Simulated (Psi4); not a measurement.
# H2Te (hydrogen telluride) at PBE/def2-TZVPPD (core potential)

What is the energy change on altering one bond length of H2Te (hydrogen telluride) at PBE/def2-TZVPPD (core potential)? 

The results are computed with Psi4 1.11.

1 further run of the same task is left out (set aside as unsound or not needed).

**What is known from experiment.**

Hydrogen telluride, H₂Te: measured properties of the free molecule

Q: How long is the Te–H bond?
A: Reference works give 1.653 Å for the gas, an r₀ value for the ground state from infrared spectroscopy [1], and 1.658 Å [5]. A third compiled figure, 169 pm [6], is old and too long; the usual length is about 1.66 Å. The two shorter values suit a general check of a computed geometry, but their 0.005 Å difference is not a fine test.

Q: What is the H–Te–H angle?
A: It is close to a right angle. Compiled values for the gas are 90.3° [2] and, for the r₀ structure, 90.2° [4]. An older value of 89.5 ± 1° [3] covers both within its uncertainty.

Q: What are the rotational constants?
A: For the ground vibrational level, a reference work lists A₀ = 6.248, B₀ = 6.097 and C₀ = 3.036 cm⁻¹ [4]. A₀ and B₀ differ by only 0.151 cm⁻¹, so the molecule is close to an oblate symmetric top.

Q: Where does the bending vibration lie?
A: The compiled value for ν₂ in the electronic ground state, X ¹A₁, is 860.79 cm⁻¹, from infrared spectroscopy of the gas [1]. This is an observed, anharmonic frequency; a calculated harmonic one should lie higher, by roughly 2 %.

Q: How much energy removes the first electron?
A: The first ionisation potential is 9.138 eV, a reference-work value taken from the limit of a Rydberg series in the ultraviolet absorption of the gas [1]. The matching calculated quantity is the energy difference between ion and molecule, not an orbital energy.

Sources

[1] a printed reference work, on molecular constants of electronic states of triatomic hydrides
[2] a printed reference work, on bond lengths and angles of gas-phase molecules
[3] a printed reference work, on bond angles and ionic crystal lattice energies
[4] a printed reference work, on rotational constants and geometry of small molecules
[5] a printed reference work, on equilibrium geometries of small hydride molecules
[6] a printed reference work, on bonding and hybridisation in main-group hydrides

This is context; the session makes no direct comparison.

## (1) Starting point

H2Te has 3 atoms, charge 0, and is taken as a singlet. As SMILES, `[TeH2]`. The shape is that of a PBE0-D4/def2-TZVP optimisation.

Bond lengths: Te1–H2 1.656 Å, Te1–H3 1.656 Å. Angles: H2–Te1–H3 90.4°.

## (2) A single-point energy at PBE/def2-TZVPPD (core potential)

Input file calc.in:

```
memory 1600 MB

molecule mol {
  Te     0.579000    -0.464000     0.259000
  H      0.251700     1.159200     0.266100
  H     -0.841600    -0.760100    -0.538300
  symmetry c1
}

set {
  basis                def2-TZVPPD
  puream               true
  e_convergence        1e-09
  d_convergence        1e-08
  scf_type             pk
  dft_radial_points    99
  dft_spherical_points 590
}

energy_value, wavefunction = energy('pbe', return_wfn=True)
oeprop(wavefunction, 'LOWDIN_CHARGES', 'MAYER_INDICES', 'QUADRUPOLE')
```

Command:

```
psi4 calc.in calc.out -n 1
```

calc.out:

```text
[...]
    !!!  WARNING: ECP capability is in beta. Please check occupations closely.  !!!
[...]
  Running in c1 symmetry.
[...]
  Nuclear repulsion =   15.565328682154320
[...]
  Multiplicity = 1
[...]
  Nalpha       = 13
  Nbeta        = 13
[...]
    Number of basis functions: 93
[...]
   @RKS iter   1:  -268.64695809546981   -1.29329e+00   1.13518e-02 ADIIS/DIIS
[...]
   @RKS iter  11:  -269.19928071780646   -1.59162e-12   7.16889e-09 DIIS
[...]
    Orbital Energies [Eh]
    ---------------------
    Doubly Occupied:
       1A     -6.046140     2A     -4.223490     3A     -4.219974
       4A     -4.211039     5A     -1.508331     6A     -1.506747
       7A     -1.498786     8A     -1.495883     9A     -1.494835
      10A     -0.594753    11A     -0.352849    12A     -0.306131
      13A     -0.203670
[...]
  @RKS Final Energy:  -269.19928071780646
   => Energetics <=
    Nuclear Repulsion Energy =             15.5653286821543198
    One-Electron Energy =                -499.2564709065870829
    Two-Electron Energy =                 235.9361699348913248
    DFT Exchange-Correlation Energy =     -21.4443084282649927
    Empirical Dispersion Energy =           0.0000000000000000
    VV10 Nonlocal Energy =                  0.0000000000000000
    Total Energy =                       -269.1992807178064595
[...]
 Multipole Moments:
 ------------------------------------------------------------------------------------
     Multipole            Electronic (a.u.)      Nuclear  (a.u.)        Total (a.u.)
 ------------------------------------------------------------------------------------
 L = 1.  Multiply by 2.5417464519 to convert [e a0] to [Debye]
 Dipole X            :          2.8595296           -2.8980308           -0.0385012
 Dipole Y            :         -1.9928313            2.0196176            0.0267863
 Dipole Z            :         -0.0000000           -0.0000000           -0.0000000
 Magnitude           :                                                    0.0469026
 L = 2.  Multiply by 1.3450342976 to convert [e a0^2] to [Debye ang]
 Quadrupole XX       :        -29.4871901            9.5836612          -19.9035289
 Quadrupole XY       :          0.1926843            0.1965727            0.3892571
[...]
```

Run time: 6.6 s. Hardware: 1 thread of Intel Xeon 6975P-C (Granite Rapids), shared host; peak memory 0.78 GiB.

## (3) The distorted shape at the same level

Input file input.dat:

```
memory 1600 MB

molecule m {
  0 1
  Te     0.742645    -1.275574     0.255450
  H      0.251700     1.159200     0.266100
  H     -0.677955    -1.571674    -0.541850
  symmetry c1
}

set basis def2-TZVPPD
set puream true
set e_convergence 1e-09
set d_convergence 1e-08
set scf_type pk
set dft_radial_points 99
set dft_spherical_points 590

energy_value, wavefunction = energy("pbe", return_wfn=True)
```

Command:

```
psi4 -n 1 input.dat output.dat
```

output.dat:

```text
[...]
    !!!  WARNING: ECP capability is in beta. Please check occupations closely.  !!!
[...]
  Running in c1 symmetry.
[...]
  Nuclear repulsion =   12.960325250207358
[...]
  Multiplicity = 1
[...]
  Nalpha       = 13
  Nbeta        = 13
[...]
    Number of basis functions: 93
[...]
   @RKS iter   1:  -268.20304909917456   -9.58000e-01   1.26250e-02 DIIS/ADIIS
[...]
   @RKS iter  14:  -269.12916194520818    5.68434e-14   2.76696e-09 DIIS
[...]
    Orbital Energies [Eh]
    ---------------------
    Doubly Occupied:
       1A     -6.062347     2A     -4.241202     3A     -4.236124
       4A     -4.225234     5A     -1.524026     6A     -1.523247
       7A     -1.513950     8A     -1.510193     9A     -1.508562
      10A     -0.582558    11A     -0.332606    12A     -0.277057
      13A     -0.207094
[...]
  @RKS Final Energy:  -269.12916194520818
   => Energetics <=
    Nuclear Repulsion Energy =             12.9603252502073580
    One-Electron Energy =                -493.8169638778196031
    Two-Electron Energy =                 233.0621175085395294
    DFT Exchange-Correlation Energy =     -21.3346408261354732
    Empirical Dispersion Energy =           0.0000000000000000
    VV10 Nonlocal Energy =                  0.0000000000000000
    Total Energy =                       -269.1291619452081818
[...]
 Multipole Moments:
 ------------------------------------------------------------------------------------
     Multipole            Electronic (a.u.)      Nuclear  (a.u.)        Total (a.u.)
 ------------------------------------------------------------------------------------
 L = 1.  Multiply by 2.5417464519 to convert [e a0] to [Debye]
 Dipole X            :          3.1089509           -3.1137493           -0.0047984
 Dipole Y            :         -3.4623516            3.2546935           -0.2076582
 Dipole Z            :          0.0000000           -0.0000000            0.0000000
 Magnitude           :                                                    0.2077136
[...]
```

Wall time 7.5 s (1 thread of Intel Xeon 6975P-C (Granite Rapids), shared host); peak memory 0.74 GiB.

## (4) Outcome

Level: PBE/def2-TZVPPD (core potential).

```
                                                          quantity          value
                                         first shape: total energy  -269.19928 Eh
                                        first shape: dipole moment         0.12 D
                                          first shape: HOMO energy       -5.54 eV
                                          first shape: LUMO energy       -1.58 eV
                                        first shape: HOMO–LUMO gap        3.96 eV
                                     distorted shape: total energy  -269.12916 Eh
                                    distorted shape: dipole moment         0.53 D
                                      distorted shape: HOMO energy       -5.64 eV
                                      distorted shape: LUMO energy       -4.33 eV
                                    distorted shape: HOMO–LUMO gap        1.30 eV
energy change with the Te1–H2 bond stretched from 1.656 to 2.484 Å       1.908 eV
```

**Reading.** One bond (distorted shape) is far stretched, which a spin-restricted single reference describes badly; a broken-symmetry solution may lie lower. With the Te1–H2 bond stretched from 1.656 to 2.484 Å the energy rises by 1.91 eV (184 kJ/mol). The first shape isn't relaxed at this level, so the change isn't measured from a minimum. A restricted reference can't describe the breaking bond well at this length.
